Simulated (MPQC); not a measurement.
**F2 (fluorine): levels of theory compared**

Aim: a comparison of 3 runs (HF/STO-3G, HF/6-311G**, HF/cc-pVTZ) of F2 (fluorine). 

Program for the calculation: MPQC 2.3.1.

2 further runs of the same task are left out: 2 set aside as unsound or not needed.

**What is known from experiment.**

The values below, for gaseous F₂ in its electronic ground state, are compiled in reference works and serve as a guide rather than as fine tests. The bond dissociation energy is given as 37.8 kcal/mol at 298 K [1], 156 kJ/mol [3] and 1.66 eV [2]. The last exceeds the usual zero-kelvin value of 1.60 eV by about the zero-point energy. A static calculation without spin–orbit coupling gives a well deeper than the zero-kelvin dissociation energy by about 0.09 eV: some 0.06 eV is zero-point energy, and 0.03 eV comes from the spin–orbit lowering of the two separated atoms. The dissociation enthalpy at 298 K lies about 0.04 eV above the zero-kelvin value.

The equilibrium bond length is 1.4119 Å from Raman spectroscopy [4], also listed as 1.41 Å [2]. An old value of 1.435 Å [5] is too long. The rotational constant, 0.89 cm⁻¹ [9], agrees with the shorter distance; the longer one would give about 0.86 cm⁻¹.

For the stretching vibration, the harmonic constant is 916.6 cm⁻¹ [2], and this is the number to set beside a harmonic calculation. An older value of 892 cm⁻¹ [8] lies near the observed fundamental, which anharmonicity places some 20 cm⁻¹ below the harmonic constant.

The first ionisation energy is 15.686 eV [2] or, rounded, 15.7 eV [6]; an old value of 15.83 eV [7] is high against the usual 15.7 eV. The electron affinity is 2.96 eV [10], an older value slightly below the usual 3.0–3.1 eV. It is to be compared with a calculation in which the anion is relaxed to its own, much longer bond length. The polarizability volume is 1.3 Å³ [11], a rounded older value.

Sources

[1] a printed reference work, on bond dissociation energies of gaseous molecules
[2] a printed reference work, on atomic polarizabilities and spectroscopic constants of diatomic molecules
[3] a printed reference work, on preparation and properties of halogen fluorides
[4] a printed reference work, on bond lengths and angles of gas-phase inorganic molecules
[5] a printed reference work, on semiempirical orbital calculations compared with observed diatomic molecules
[6] a printed reference work, on Hartree-Fock wave functions of diatomic molecules
[7] a printed reference work, on ionisation energies of atoms and small molecules
[8] a printed reference work, on real-space finite-difference calculations of diatomic molecules
[9] a printed reference work, on rotational energy levels and spectroscopy of linear molecules
[10] a printed reference work, on molecular dipole moments, polarizabilities and electron affinities
[11] a printed reference work, on intermolecular forces, dipole moments and molecular polarizabilities

This is context; the session makes no direct comparison.

## Step 1: The molecule

F2: 2 atoms, total charge 0, spin state singlet. SMILES: `FF`. The coordinates come from a PBE0-D4/def2-TZVP relaxation.

Bond lengths: F1–F2 1.376 Å.

## Step 2: Energy and forces at HF/STO-3G (run 1)

File input.in:

```
molecule<Molecule>: (
    symmetry = c1
    unit = angstrom
    { atoms geometry } = {
        F  [ -0.583900 0.212400 -0.295000 ]
        F  [ 0.583900 -0.212400 0.295000 ]
    }
)
basis<GaussianBasisSet>: (
    name = "STO-3G"
    molecule = $:molecule
    basisdir = "."
    puream = yes
)
mpqc: (
    checkpoint = no
    savestate = no
    restart = no
    do_energy = yes
    do_gradient = yes
    optimize = no
    mole<CLHF>: (
        molecule = $:molecule
        basis = $:basis
        total_charge = 0
        memory = 1000000000
        print_evals = yes
        print_npa = yes
        maxiter = 120
        value_accuracy = 1e-08
        guess_wavefunction<CLHF>: (
            molecule = $:molecule
            total_charge = 0
            memory = 1000000000
            value_accuracy = 1e-3
            basis<GaussianBasisSet>: (
                name = "STO-3G"
                molecule = $:molecule
            )
        )
    )
)
```

The basis set STO-3G is read from a file made from the Basis Set Exchange's data (not shown).

Run with:

```
$ mpqc input.in > input.out
```

The log of the run:

```text
MPQC: Massively Parallel Quantum Chemistry
[...]
  LUMO is    10   A =   0.381322
  total scf energy = -195.9756531130
[...]
Value of the MolecularEnergy: -195.9756531130
  Gradient of the MolecularEnergy:
      1   -0.0827731737
      2    0.0301096456
      3   -0.0418189523
      4    0.0827731737
      5   -0.0301096456
      6    0.0418189523
  Function Parameters:
    value_accuracy    = 6.795837e-13 (1.000000e-08) (computed)
    gradient_accuracy = 6.795837e-11 (1.000000e-06) (computed)
    hessian_accuracy  = 0.000000e+00 (1.000000e-04)
[...]
      symmetry = c1
[...]
```

Run time: 0.08 s. Hardware: 1 thread of Arm Neoverse V1, shared host.

## Step 3: Energy and forces at HF/6-311G(d,p) (run 2)

File mol.in:

```
% emacs should use -*- KeyVal -*- mode
molecule<Molecule>: (
   symmetry = auto
   unit = angstrom
   { atoms geometry } = {
      F  [ -0.583900     0.212400    -0.295000 ]
      F  [ 0.583900    -0.212400     0.295000 ]
   }
)
basis<GaussianBasisSet>: (
   name = "6-311G**"
   molecule = $:molecule
   basisdir = "."
   puream = yes
)
mpqc: (
   checkpoint = no
   savestate = no
   restart = no
   do_energy = yes
   do_gradient = yes
   optimize = no
   mole<CLHF>: (
      molecule = $:molecule
      basis = $:basis
      total_charge = 0
      memory = 1000000000
      print_evals = yes
      print_npa = yes
      maxiter = 100
      guess_wavefunction<CLHF>: (
         molecule = $:molecule
         total_charge = 0
         memory = 1000000000
         value_accuracy = 1e-3
         basis<GaussianBasisSet>: (
            name = "STO-2G"
            molecule = $:molecule
         )
      )
   )
)
```

The basis set 6-311G** is read from a file made from the Basis Set Exchange's data (not shown).

Run with:

```
$ mpqc mol.in > mol.out
```

The log of the run:

```text
MPQC: Massively Parallel Quantum Chemistry
[...]
  LUMO is     3 B3u =   0.120239
  total scf energy = -198.7305579906
[...]
Value of the MolecularEnergy: -198.7305579906
  Gradient of the MolecularEnergy:
      1   -0.0323650631
      2    0.0117731451
      3   -0.0163515904
      4    0.0323650631
      5   -0.0117731451
      6    0.0163515904
  Function Parameters:
    value_accuracy    = 8.245547e-09 (1.000000e-08) (computed)
    gradient_accuracy = 8.245547e-07 (1.000000e-06) (computed)
    hessian_accuracy  = 0.000000e+00 (1.000000e-04)
[...]
      symmetry = d2h
[...]
```

Run time: 0.18 s. Hardware: 1 thread of Arm Neoverse V1, shared host.

## Step 4: Energy and gradient at HF/cc-pVTZ (run 3)

File mol.in:

```
molecule<Molecule>: (
    symmetry = c1
    unit = angstrom
    { atoms geometry } = {
        F  [ -0.583900     0.212400    -0.295000 ]
        F  [ 0.583900    -0.212400     0.295000 ]
    }
)
basis<GaussianBasisSet>: (
    name = "cc-pVTZ"
    molecule = $:molecule
    basisdir = "."
    puream = yes
)
mpqc: (
    checkpoint = no
    savestate = no
    restart = no
    do_energy = yes
    do_gradient = yes
    optimize = no
    mole<CLHF>: (
        molecule = $:molecule
        basis = $:basis
        total_charge = 0
        memory = 1000000000
        print_evals = yes
        print_npa = yes
        maxiter = 120
        value_accuracy = 1e-08
        guess_wavefunction<CLHF>: (
            molecule = $:molecule
            total_charge = 0
            memory = 1000000000
            value_accuracy = 1e-3
            basis<GaussianBasisSet>: (
                name = "MINI (Huzinaga)"
                molecule = $:molecule
            )
        )
    )
)
```

The basis set cc-pVTZ is read from a file made from the Basis Set Exchange's data (not shown).

Run with:

```
$ mpqc mol.in > mol.out
```

The log of the run:

```text
MPQC: Massively Parallel Quantum Chemistry
[...]
  LUMO is    10   A =   0.123754
  total scf energy = -198.7560133097
[...]
Value of the MolecularEnergy: -198.7560133097
  Gradient of the MolecularEnergy:
      1   -0.0374276878
      2    0.0136147301
      3   -0.0189093473
      4    0.0374276878
      5   -0.0136147301
      6    0.0189093473
  Function Parameters:
    value_accuracy    = 3.855956e-09 (1.000000e-08) (computed)
    gradient_accuracy = 3.855956e-07 (1.000000e-06) (computed)
    hessian_accuracy  = 0.000000e+00 (1.000000e-04)
[...]
      symmetry = c1
[...]
```

Wall time 2 s (1 thread of Arm Neoverse V1, shared host); peak memory 0.15 GiB.

## Step 5: The series

```csv
run,level,starting guess,symmetry,energy (Eh),HOMO energy (eV),LUMO energy (eV),HOMO–LUMO gap (eV),wall time
1,HF/STO-3G,STO-3G,c1,-195.975653,-12.63,10.38,23.01,0.08 s
2,HF/6-311G**,STO-2G,auto,-198.730558,-18.00,3.27,21.27,0.18 s
3,HF/cc-pVTZ,MINI (Huzinaga),c1,-198.756013,-17.88,3.37,21.25,2 s
```

## Step 6: What came out

```
                       quantity          value
            run 3: total energy  -198.75601 Eh
             run 3: HOMO energy      -17.88 eV
             run 3: LUMO energy        3.37 eV
           run 3: HOMO–LUMO gap       21.25 eV
run 3: largest force on an atom     2.267 eV/Å
```

**Reading.** The HOMO–LUMO gap runs from 21.25 eV (HF/cc-pVTZ) to 23.01 eV (HF/STO-3G). In run 1 the basis is minimal, so the values are rough. All runs together took 2.2 s, the longest 2 s.
